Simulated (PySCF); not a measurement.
# GeCl2 (SMILES Cl[Ge]Cl) at PBE/aug-cc-pVDZ

What is the energy change on altering one bond length of GeCl2 at PBE/aug-cc-pVDZ? The job is set up through a Python script.

The results are computed with PySCF 2.14.0.

2 further runs of the same task are left out: 2 set aside as unsound or not needed.

**Experimental background.**

The values below come from reference works and concern the single bent molecule, in the gas except where a matrix is named.

Gas electron diffraction gives a Ge–Cl bond length of 2.183 Å and a Cl–Ge–Cl angle of 100.3° [2]. Both are thermal averages. Vibrational averaging makes the diffraction distance longer than the equilibrium distance r_e, by roughly 0.01 Å here, so it does not allow a direct test of r_e at the level of thousandths of an ångström.

For the ¹A₁ ground state in the gas, the symmetric stretch ν₁ is 391 cm⁻¹ and the bend ν₂ is 159 cm⁻¹ [3]. Raman spectra of the molecule isolated in solid N₂ at 5 K give ν₁ = 390 cm⁻¹ and ν₃ = 362 cm⁻¹ [4]. The ν₃ value thus belongs to a molecule perturbed by its host and is a looser guide to the free one.

The origin T₀₀ of the transition from ¹A₁ to the triplet ³B₁ lies at 22315.0 cm⁻¹ [3]. It connects vibrational ground levels, so its counterpart is an adiabatic singlet–triplet separation with zero-point energies included, not a vertical excitation.

The enthalpy of formation of the gas from the elements at 298 K is −171 ± 5 kJ/mol [1], which allows a check on energies only to within that margin.

Sources

[1] a printed reference work, on enthalpies of formation of free radicals
[2] a printed reference work, on gas-phase molecular structures, bond lengths and angles
[3] a printed reference work, on spectroscopy of triatomic heavy carbene analogs
[4] a printed reference work, on Raman vibrational frequencies of matrix-isolated small molecules

The runs below aren't set against these values.

## 1. The structure to begin with

The species is GeCl2 (3 atoms), meant as a singlet with charge 0. SMILES: `Cl[Ge]Cl`. The shape is that of a PBE0-D4/def2-TZVP optimisation.

Bond lengths: Cl1–Ge2 2.182 Å, Ge2–Cl3 2.182 Å. Angles: Cl1–Ge2–Cl3 100.0°.

## 2. A single-point energy at PBE/aug-cc-pVDZ

Contents of geometry.xyz:

```xyz
3

Cl    -0.065420    -1.681680     0.422740
Ge    -0.421210     0.067170    -0.832020
Cl     0.486630     1.614500     0.409270
```

Contents of job.py:

```python
from pyscf import gto, dft

mol = gto.Mole()
mol.atom = 'geometry.xyz'
mol.max_memory = 1860
mol.verbose = 3
mol.basis = 'aug-cc-pvdz'
mol.build()

mf = dft.RKS(mol, xc='pbe')
mf.grids.level = 5
mf.conv_tol = 1e-10
mf.kernel()
if not mf.converged:
    mf = mf.newton().run(mf.mo_coeff, mf.mo_occ)

e_final = mf.e_tot
print('E(%s) = %.9f' % ('PBE', e_final))
```

On the command line:

```bash
$ OMP_NUM_THREADS=1 python job.py
```

Standard output:

```text
converged SCF energy = -2996.78928901978
E(PBE) = -2996.789289020
```

Run time: 24 s. Hardware: 1 thread of AMD EPYC (Zen 3), shared host; peak memory 0.46 GiB.

## 3. The distorted shape, same level

Contents of run.py:

```python
from pyscf import gto, dft

mol = gto.M(
    atom='''
Cl     0.219208    -3.080741     1.426534
Ge    -0.421210     0.067170    -0.832020
Cl     0.486630     1.614500     0.409270
''',
    max_memory=1860,
    verbose=3,
    basis='aug-cc-pvdz',
)

ks = dft.RKS(mol)
ks.xc = 'pbe'
ks.conv_tol = 1e-10
ks.grids.level = 5
ks.kernel()
if not ks.converged:
    ks = ks.newton().run(ks.mo_coeff, ks.mo_occ)

energy = ks.e_tot
print('Final energy', energy)
```

On the command line:

```bash
$ OMP_NUM_THREADS=1 python run.py
```

Standard output:

```text
converged SCF energy = -2996.68661826804
Final energy -2996.686618268039
```

Run time: 39 s. Hardware: 1 thread of AMD EPYC (Zen 3), shared host; peak memory 0.46 GiB.

## 4. What came out

At PBE/aug-cc-pVDZ:

| quantity | value |
| --- | --- |
| first shape: total energy | -2996.78929 Eh |
| first shape: dipole moment | 1.86 D |
| first shape: HOMO energy | -7.10 eV |
| first shape: LUMO energy | -3.89 eV |
| first shape: HOMO–LUMO gap | 3.22 eV |
| distorted shape: total energy | -2996.68662 Eh |
| distorted shape: dipole moment | 8.60 D |
| distorted shape: HOMO energy | -5.62 eV |
| distorted shape: LUMO energy | -5.45 eV |
| distorted shape: HOMO–LUMO gap | 0.17 eV |
| energy change with the Cl1–Ge2 bond stretched from 2.182 to 3.927 Å | 2.794 eV |

In words: One bond (distorted shape) is far stretched, which a spin-restricted single reference describes badly; a broken-symmetry solution may lie lower. With the Cl1–Ge2 bond stretched from 2.182 to 3.927 Å the energy rises by 2.79 eV (64 kcal/mol). The first shape isn't relaxed at this level, so the change isn't measured from a minimum. A restricted reference can't describe the breaking bond well at this length. Mulliken charges (distorted shape) run from -0.48 on Cl1 to +0.72 on Ge2; in a basis this large or diffuse they mean little.
